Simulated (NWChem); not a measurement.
# Li2 (lithium dimer) at 6 levels

Wanted: a comparison of 6 runs (HF/3-21G, HF/aug-cc-pVTZ, B3LYP/6-31G*, SVWN5/aug-cc-pVTZ, CAM-B3LYP/6-31+G*, PBE/aug-cc-pVTZ) of Li2 (lithium dimer). 

The results are computed with NWChem 7.3.0.

**What is known from experiment.**

Li₂ (dilithium), free molecule: measured properties

In its X ¹Σg⁺ ground state, gas-phase Li₂ is held together by a single long, weak σ bond formed mainly from the two 2s electrons, and the values that follow, all from reference works, describe that bond and the response of its electrons.

The equilibrium bond length is given as 2.673 Å [10], 2.672 Å [7] and 2.67 Å [9], from spectroscopy. The rotational constant Bₑ is 0.6726 cm⁻¹ [10] or 0.672 cm⁻¹ [9], and a further work gives B as 0.67 cm⁻¹ [11]. Taken with the bond length, these constants correspond to ⁷Li₂; for ⁶Li₂ the same bond length would give a Bₑ about 17% larger.

The harmonic stretching wavenumber is 351.4 cm⁻¹ [9] or, rounded, 351 cm⁻¹ [8]. The 351.3 cm⁻¹ given for the Li–Li stretch [7] is also the harmonic constant, not the observed fundamental, and matches these. The harmonic constant is the one to set beside a calculated harmonic frequency, with the mass of ⁷Li used for both atoms.

The weakness of the bond shows in its dissociation energy. Spectroscopic data give D₀, counted from the ground vibrational level, as 8342 cm⁻¹ [5], or about 100 kJ/mol. Another compiled value is 101.0 ± 1.2 kJ/mol [6], and a third, 105 kJ/mol [4], is somewhat above the usual D₀. For comparison with calculation, D₀ is the best defined of the three, but it already includes the zero-point energy: the depth of the potential well, Dₑ, is larger by about 2 kJ/mol.

Removing one electron from the dimer takes 5.1127 ± 0.0003 eV [2], in agreement with a compiled 5.11 eV [1]. A lower figure of 4.96 eV [3] is an old value, about 0.15 eV below the other two, and is not a sound reference.

The diffuse bonding electrons also make the molecule highly polarizable. The average static dipole polarizability is 34 × 10⁻²⁴ cm³ [12], an older value, to be compared with one third of the trace of the calculated tensor.

Sources

[1] a printed reference work, on ionic radii, ionisation potentials and electron affinities
[2] a printed reference work, on gas-phase ionization energies and ion heats of formation
[3] a printed reference work, on Hartree-Fock wave functions of diatomic molecules
[4] a printed reference work, on bond dissociation and ionization energies of small molecules
[5] a printed reference work, on spectroscopic constants of ground-state diatomic molecules
[6] a printed reference work, on dissociation energies of small intermetallic molecules
[7] a printed reference work, on molecular spectroscopy data for small molecules
[8] a printed reference work, on vibrational spectra of diatomic molecules
[9] a printed reference work, on molecular orbitals and spectroscopic parameters of dimers
[10] a printed reference work, on spectroscopic constants of diatomic molecules
[11] a printed reference work, on rotational energy levels and spectroscopy of linear molecules
[12] a printed reference work, on average electric dipole polarizabilities of molecules

The runs below aren't set against these values.

### Step 1. The structure to begin with

Li2: 2 atoms, total charge 0, spin state singlet. SMILES: `[Li][Li]`. Geometry: the measured bond length.

Bond lengths: Li1–Li2 2.673 Å.

### Step 2. Energy and forces at HF/3-21G (run 1)

nw.nw reads:

```
start nw
title "lithium dimer"
memory 2200 mb
charge 0
geometry units angstrom noautosym nocenter noautoz
   Li     0.000000     0.000000     0.000000
   Li     0.000000     0.000000     2.672900
end
basis spherical bse
   Li library 3-21G
end
scf
   singlet
   rhf
   thresh 1e-08
   maxiter 80
end
task scf gradient
```

On the command line:

```console
$ nwchem nw.nw > nw.out
```

Log:

```text
[...]
  functions       =    18
[...]
  wavefunction    = RHF
[...]
         Total SCF energy =    -14.768639232080
      One-electron energy =    -23.037446362870
      Two-electron energy =      6.486998892174
 Nuclear repulsion energy =      1.781808238616
        Time for solution =      0.0s
[...]
                         RHF ENERGY GRADIENTS
    atom               coordinates                        gradient
                 x          y          z           x          y          z
   1 Li      0.000000   0.000000   0.000000    0.000000  -0.000000   0.004774
   2 Li      0.000000   0.000000   5.051049   -0.000000   0.000000  -0.004774
[...]
```

It took 0.52 s on 1 thread of AMD EPYC 9R45 (Zen 5), shared host; peak memory 0.098 GiB.

### Step 3. Energy and forces at HF/aug-cc-pVTZ (run 2)

test.xyz reads:

```xyz
2

Li     0.000000     0.000000     0.000000
Li     0.000000     0.000000     2.672900
```

run.py reads:

```python
from ase.io import read
from ase.calculators.nwchem import NWChem

molecule = read('test.xyz')

calc = NWChem(
    label='test',
    theory='scf',
    memory='2200 mb',
    basis='aug-cc-pVTZ',
    basispar='spherical bse',
    scf={'nopen': '0', 'rhf': None, 'thresh': '1e-08', 'maxiter': '80', 'print': 'low'},
)
molecule.calc = calc

forces = molecule.get_forces()
print("Total energy (eV):", round(molecule.get_potential_energy(), 6))
print("forces (eV/A):")
for s, f in zip(molecule.symbols, forces):
    print(f"{s:2s} {f[0]:10.5f} {f[1]:10.5f} {f[2]:10.5f}")
```

On the command line:

```console
$ export ASE_NWCHEM_COMMAND="nwchem PREFIX.nwi > PREFIX.nwo"
$ python run.py
```

Log:

```text
Total energy (eV): -404.671245
forces (eV/A):
Li   -0.00000   -0.00000   -0.18229
Li    0.00000    0.00000    0.18229
```

The calculator wrote test.nwi:

```
title "test"

permanent_dir test

scratch_dir test

start test

geometry units angstrom nocenter noautosym noautoz
  Li 0.0000000000000000e+00 0.0000000000000000e+00 0.0000000000000000e+00
  Li 0.0000000000000000e+00 0.0000000000000000e+00 2.6728999999999998e+00
end

memory 2200 mb

basis spherical bse noprint
   * library aug-cc-pVTZ
end

scf
  nopen 0
  rhf
  thresh 1e-08
  maxiter 80
  print low
end

task scf gradient
```

test.nwo:

```text
Northwest Computational Chemistry Package (NWChem) 7.3.0
             --------------------------------------------------------

           Job information
           ---------------

    nwchem branch   = 7.3.0
    use scalapack   = T
    input           = test.nwi
    prefix          = test.
    data base       = test/test.db
    status          = startup
    nproc           =        1

           Memory information
           ------------------

    heap     =     72089596 doubles =      550.0 Mbytes
    stack    =     72089601 doubles =      550.0 Mbytes
    global   =    144179200 doubles =     1100.0 Mbytes (distinct from heap & stack)
    total    =    288358397 doubles =     2200.0 Mbytes
    verify   = yes
    hardfail = no

           Directory information
           ---------------------

  0 permanent = test
  0 scratch   = test

                                NWChem Input Module
                                -------------------

                                       test
                                       ----

[... 20 lines left out ...]
            Nuclear Dipole moment (a.u.)
[... 22 lines left out ...]
                                 NWChem SCF Module
                                 -----------------

                                       test

  ao basis        = "ao basis"
  functions       =    92
  atoms           =     2
  closed shells   =     3
  open shells     =     0
  charge          =   0.00
  wavefunction    = RHF
  input vectors   = atomic
  output vectors  = test/test.movecs
  use symmetry    = F
  symmetry adapt  = F

 Forming initial guess at       0.0s

 Starting SCF solution at       0.1s

       Final RHF  results
       ------------------

         Total SCF energy =    -14.871394087102
      One-electron energy =    -23.129103279356
      Two-electron energy =      6.475900953638
 Nuclear repulsion energy =      1.781808238616

        Time for solution =      4.4s

                              NWChem Gradients Module
                              -----------------------

                         RHF ENERGY GRADIENTS

    atom               coordinates                        gradient
                 x          y          z           x          y          z
   1 Li      0.000000   0.000000   0.000000    0.000000   0.000000   0.003545
   2 Li      0.000000   0.000000   5.051049   -0.000000  -0.000000  -0.003545

 Task  times  cpu:        5.9s     wall:        5.9s
 Total times  cpu:        6.0s     wall:        6.0s
```

Run time: 6.9 s. Hardware: 1 thread of AMD EPYC 9R45 (Zen 5), shared host; peak memory 0.11 GiB.

Runs 3 to 5 aren't shown in full; the table further down has their settings and results.

### Step 4. Energy and gradient at PBE/aug-cc-pVTZ (run 6)

li2.nw reads:

```
start li2
memory total 2200 mb

geometry units angstrom noautosym nocenter noautoz
 Li    0.000000    0.000000    0.000000
 Li    0.000000    0.000000    2.672900
end

basis spherical bse
 * library aug-cc-pVTZ
end

dft
 xc xpbe96 cpbe96
 mult 1
 grid fine
 convergence energy 1e-08
 maxiter 100
 mulliken
end

task dft gradient
```

On the command line:

```console
$ nwchem li2.nw > li2.out
```

Log:

```text
[...]
          Wavefunction type:  closed shell.
          No. of atoms     :     2
          No. of electrons :     6
[...]
          Charge           :     0
          Spin multiplicity:     1
[...]
          AO basis - number of functions:    92
[...]
              XC Information
              --------------
          PerdewBurkeErnzerhof Exchange Functional  1.000
            Perdew 1991 LDA Correlation Functional  1.000 local
           PerdewBurkeErnz. Correlation Functional  1.000 non-local
[...]
 d= 0,ls=0.0,diis     1    -14.9506116007 -1.67D+01  1.49D-02  2.14D-02     0.5
[...]
 d= 0,ls=0.0,diis     6    -14.9541318885 -1.36D-09  1.60D-07  2.04D-11     2.6
         Total DFT energy =      -14.954131888528
      One electron energy =      -23.142133123003
           Coulomb energy =       10.039294718421
    Exchange-Corr. energy =       -3.633101722562
 Nuclear repulsion energy =        1.781808238616
[...]
      Total Density - Mulliken Population Analysis
     ---------------------------------------------
    Atom       Charge   Shell Charges
 -----------   ------   -------------------------------------------------------
    1 Li   3     3.00   2.00 -0.03  0.60  0.42  0.01  0.03  0.00 -0.02  0.01  0.00 -0.00 -0.01  0.00 -0.00
    2 Li   3     3.00   2.00 -0.03  0.60  0.42  0.01  0.03  0.00 -0.02  0.01  0.00 -0.00 -0.01  0.00 -0.00
[...]
  wavefunction    = closed shell
                         DFT ENERGY GRADIENTS
    atom               coordinates                        gradient
                 x          y          z           x          y          z
   1 Li      0.000000   0.000000   0.000000    0.000000   0.000000   0.001537
   2 Li      0.000000   0.000000   5.051049   -0.000000  -0.000000  -0.001537
[...]
```

Run time: 4.8 s. Hardware: 1 thread of AMD EPYC 9R45 (Zen 5), shared host; peak memory 0.12 GiB.

### Step 5. The series

| run | level | Cartesian functions | iteration cap | energy (Eh) | largest force (eV/Å) | wall time |
| --- | --- | --- | --- | --- | --- | --- |
| 1 | HF/3-21G | no | 80 | -14.768639 | 0.245 | 0.52 s |
| 2 | HF/aug-cc-pVTZ | no | 80 | -14.871394 | 0.182 | 6.9 s |
| 3 | B3LYP/6-31G* (Cartesian functions) | yes | 100 | -15.014189 | 0.080 | 1.2 s |
| 4 | SVWN5/aug-cc-pVTZ | no | 100 | -14.724309 | 0.054 | 4.2 s |
| 5 | CAM-B3LYP/6-31+G* (spherical functions) | no | 100 | -14.971343 | 0.056 | 2 s |
| 6 | PBE/aug-cc-pVTZ | no | 100 | -14.954132 | 0.079 | 4.8 s |

### Step 6. Summary of results

| quantity | value |
| --- | --- |
| run 6: total energy | -14.95413 Eh |
| run 6: dipole moment | 0.00 D |
| run 6: HOMO energy | -3.23 eV |
| run 6: LUMO energy | -1.79 eV |
| run 6: HOMO–LUMO gap | 1.43 eV |
| run 6: largest force on an atom | 0.079 eV/Å |

Over runs 1, 5, 6 the HOMO–LUMO gap runs from 1.43 eV (PBE/aug-cc-pVTZ) to 5.18 eV (HF/3-21G). The two ends differ in method and basis. Totals of different functionals can't be ranked against each other. All runs together took 20 s, the longest 6.9 s.
